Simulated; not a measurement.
**triplet InCl: levels of theory compared**

Aim: a comparison of 4 runs (U-wB97X/STO-3G, UB2PLYP/STO-3G, UBLYP/STO-3G, UMP2/STO-3G) of triplet InCl. 

The results are computed with an electronic-structure code.

34 further runs of the same task are left out: 5 that didn't finish, 29 set aside as unsound or not needed.

**Experimental background.**

These values, all taken from reference works, describe free InCl in the gas phase, not solid indium(I) chloride. In the ¹Σ ground state the bond length is 2.4012 Å [4]. Microwave spectroscopy gives Bₑ = 0.1090580 cm⁻¹ for ¹¹⁵In³⁵Cl in the X ¹Σ⁺ state [3], which corresponds to the same bond length. The harmonic wavenumber ωₑ of that state, from electronic band spectra, is 317.4 cm⁻¹ [3], to be compared with a computed harmonic value. In the excited A ³Π₀⁺ state the bond is shorter and stiffer: band spectra give rₑ = 2.333 Å, Bₑ = 0.1155 cm⁻¹ and ωₑ = 340.3 cm⁻¹ [3].

The dissociation energy D₀ of ¹¹⁵In³⁵Cl is given as 428 kJ/mol [1] and, from thermochemical data with spectroscopic evidence, as 4.44 eV [3], which is the same energy in other units. Another compilation gives 435 kJ/mol for the bond strength [2]. The difference of 7 kJ/mol is smaller than the effect of spin-orbit coupling, which lowers the separated atoms, chiefly indium, more than the molecule. A calculation that omits it overestimates the dissociation energy by roughly 20 kJ/mol (0.2 eV), before any other error.

The first ionisation energy is listed as 9.51 eV, a value that its source marks as less certain [6], while photoelectron spectroscopy gives a vertical value of 9.75 eV [3]. The latter is the one to set beside an energy difference computed at the geometry of the neutral molecule. In the ultraviolet, molecular absorption spectrometry uses a wavelength of 267.2 nm [5].

Microwave spectroscopy gives nuclear quadrupole coupling constants e²Qq of −657 MHz at indium and −13.7 MHz at chlorine [7]. A second compilation lists 657.48 MHz for ¹¹⁵In [8], which matches the microwave result in magnitude but not in sign, and is best read as a magnitude. The chlorine coupling is far weaker than in a free chlorine atom, as expected for a strongly ionic bond.

Sources

[1] a printed reference work, on Group 13 diatomic hydrides and halides
[2] a printed reference work, on melting points, boiling points and bond dissociation energies
[3] a printed reference work, on spectroscopic constants of diatomic indium halides
[4] a printed reference work, on bond properties of heteronuclear diatomic molecules
[5] a printed reference work, on molecular absorption spectrometry of diatomic metal halides
[6] a printed reference work, on gas-phase ionization energies and ion thermochemistry of chlorine compounds
[7] a printed reference work, on nuclear quadrupole coupling in group III compounds
[8] a printed reference work, on nuclear quadrupole resonance data for metal compounds

This is context; the session makes no direct comparison.

### Step 1. The structure to begin with

The species is InCl (2 atoms), meant as a triplet with charge 0. As SMILES of the parent species, `[Cl][In]`. The shape comes from GFN2-xTB, which is rough for such elements, and wasn't checked as a minimum. That shape belongs to the parent species and isn't relaxed for this state.

Bond lengths: Cl1–In2 2.386 Å.

### Step 2. The energy at U-wB97X/STO-3G (run 1)

job.yaml reads:

```yaml
crystal:
  periodic: [false, false, false]
  atoms:
    - {symbol: Cl, position_ang: [0.000000, 0.000000, 0.000000]}
    - {symbol: In, position_ang: [0.000000, 0.000000, 2.385660]}
basis:
  gaussian:
    orbitals: STO-3G
magnetization:
  spin_polarized: true
  initial_magnetization: 2
hamiltonian:
  xc: {name: wB97X}
accuracy: high
```

Started as:

```
$ dft run job.yaml --threads 1 --pin off --max-ram 2610MiB --events-out events.jsonl --progress --plain --runs-dir runs
```

Standard output:

```text
Warning: RAYON_NUM_THREADS=1 ignored (pool sized by the plan → 1); use --threads N
Functional definition: wB97X
  name "wB97X"
  parameter omega = 0.3/bohr
  parameter cx = 0.157706
  parameter cx1 = 0.726479
  parameter cx2 = 1.04760
  parameter cx3 = -5.70635
  parameter cx4 = 13.2794
  parameter css1 = -4.33879
  parameter css2 = 18.2308
  parameter css3 = -31.7430
  parameter css4 = 17.2901
  parameter cos1 = 2.37031
  parameter cos2 = -11.3995
  parameter cos3 = 6.58405
  parameter cos4 = -3.78132
  exchange = spin_sum(e_x_unif_sr(omega)*poly(b97_u_x, 1 - cx, cx1, cx2, cx3, cx4)) + cx*exact_x_sr(omega)
      + exact_x_lr(omega)
  correlation = spin_sum(e_c_pw_same_spin*poly(b97_u_same, 1, css1, css2, css3, css4))
      + integral(e_c_pw_opposite_spin*poly(b97_u_opposite, 1, cos1, cos2, cos3, cos4))
637 factors; integrals over basis functions are off by at most 7.3e-9 eV
128 factors; integrals over basis functions are off by at most 6.7e-10 eV
mean field evaluation 1: about -167080.7093 eV, gradient 6.2e0 eV
mean field evaluation 2: about -167081.3715 eV, gradient 1.6e0 eV
mean field evaluation 4: about -167081.4470 eV, gradient 1.8e-1 eV
mean field evaluation 8: about -167081.4190 eV, gradient 1.3e-2 eV
mean field evaluation 16: about -167081.4191 eV, gradient 9.4e-6 eV
mean field -167081.41906755 eV, -6140.1288988789 hartree, gradient 4.1e-8 eV, S^2 2.001068; 1 other end points of the search recorded, 0 dependent functions left out
reference -167081.41906686 eV, -6140.1288988536 hartree; 34, 32 occupied and 2, 4 virtual orbitals, 637 factors
Total energy: -167081.41906686 eV, -6140.1288988536 hartree
```

Wall time 14 s (1 thread of Arm Neoverse V2, shared host); peak memory 0.4 GiB.

### Step 3. The energy at UB2PLYP/STO-3G (run 2)

molecule.yaml reads:

```yaml
crystal:
  periodic: [false, false, false]
  atoms:
    - {symbol: Cl, position_ang: [0.000000, 0.000000, 0.000000]}
    - {symbol: In, position_ang: [0.000000, 0.000000, 2.385660]}
basis:
  gaussian:
    orbitals: STO-3G
magnetization:
  spin_polarized: true
  initial_magnetization: 2
hamiltonian:
  xc: {name: B2PLYP}
correlation:
  frozen_orbitals: {Cl: 5, In: 18}
accuracy: high
```

Started as:

```
$ dft run molecule.yaml --threads 1 --pin off --max-ram 2610MiB --events-out events.jsonl --progress --plain --runs-dir runs
```

Standard output, cut to the lines that bear on the results:

```text
Warning: RAYON_NUM_THREADS=1 ignored (pool sized by the plan → 1); use --threads N
Functional definition: B2PLYP
  name "B2PLYP"
[...]
637 factors; integrals over basis functions are off by at most 7.3e-9 eV
[...]
mean field -167060.16767678 eV, -6139.3479246729 hartree, gradient 4.1e-8 eV, S^2 2.001138; 0 other end points of the search recorded, 0 dependent functions left out
23 core orbitals not correlated: weight in the atoms' cores, before any rotation towards them, 1.000 or more for the frozen orbitals, at most 0.000 for the correlated occupied ones
reference -167060.16769318 eV, -6139.3479252756 hartree; 11, 9 occupied and 2, 4 virtual orbitals, 637 factors
second order -0.42924602 eV of doubles, -0.00000000 eV of singles
Total energy: -167060.28358961 eV, -6139.3521843907 hartree
```

Wall time 3 s (1 thread of Arm Neoverse V2, shared host); peak memory 0.17 GiB.

Run 3 isn't shown in full; the table further down has it.

### Step 4. The energy at UMP2/STO-3G (run 4)

in.yaml reads:

```yaml
crystal:
  periodic: [false, false, false]
  atoms:
    - {symbol: Cl, position_ang: [0.000000, 0.000000, 0.000000]}
    - {symbol: In, position_ang: [0.000000, 0.000000, 2.385660]}
basis:
  gaussian:
    orbitals: STO-3G
magnetization:
  spin_polarized: true
  initial_magnetization: 2
correlation:
  method: mp2
  frozen_orbitals: {Cl: 5, In: 18}
accuracy: high
```

Started as:

```
$ dft run in.yaml --threads 1 --pin off --max-ram 2610MiB --events-out events.jsonl --progress --plain --runs-dir runs
```

Standard output:

```text
Warning: RAYON_NUM_THREADS=1 ignored (pool sized by the plan → 1); use --threads N
Functional definition: HF
  name "HF"
  exchange = exact_x
  correlation = 0
637 factors; integrals over basis functions are off by at most 7.3e-9 eV
mean field evaluation 1: about -167007.3535 eV, gradient 5.9e0 eV
mean field evaluation 2: about -167007.4003 eV, gradient 5.9e0 eV
mean field evaluation 4: about -167008.1621 eV, gradient 7.8e-1 eV
mean field evaluation 8: about -167008.1870 eV, gradient 1.6e-2 eV
mean field evaluation 16: about -167008.1870 eV, gradient 5.1e-3 eV
mean field -167008.18701073 eV, -6137.4376704294 hartree, gradient 9.9e-8 eV, S^2 2.001804; 2 other end points of the search recorded, 0 dependent functions left out
23 core orbitals not correlated: weight in the atoms' cores, before any rotation towards them, 1.000 or more for the frozen orbitals, at most 0.000 for the correlated occupied ones
reference -167008.18701073 eV, -6137.4376704294 hartree; 11, 9 occupied and 2, 4 virtual orbitals, 637 factors
second order -0.24197002 eV of doubles, -0.00000000 eV of singles
Total energy: -167008.42898075 eV, -6137.4465626637 hartree
```

It took 0.68 s on 1 thread of Arm Neoverse V2, shared host; peak memory 0.11 GiB.

### Step 5. The series

| run | level | frozen core orbitals | energy (Eh) | ⟨S²⟩ | wall time |
| --- | --- | --- | --- | --- | --- |
| 1 | U-wB97X/STO-3G | – | -6140.128899 | 2.001 | 14 s |
| 2 | UB2PLYP/STO-3G | 23 | -6139.352184 | 2.001 | 3 s |
| 3 | UBLYP/STO-3G | – | -6139.770214 | 2.001 | 4.2 s |
| 4 | UMP2/STO-3G | 23 | -6137.446563 | 2.002 | 0.68 s |

### Step 6. Outcome

| quantity | value |
| --- | --- |
| run 4: total energy | -6137.44656 Eh |
| run 4: correlation energy (23 core orbitals frozen) | -8.9 mEh |
| run 4: ⟨S²⟩ of the reference determinant | 2.002 |

In words: Totals of different functionals can't be ranked against each other. In runs 1, 2, 3, 4 the basis is minimal, so the values are rough. In runs 1, 2, 3, 4 relativity is left out where basis or elements ask for it. All runs together took 21 s, the longest 14 s.
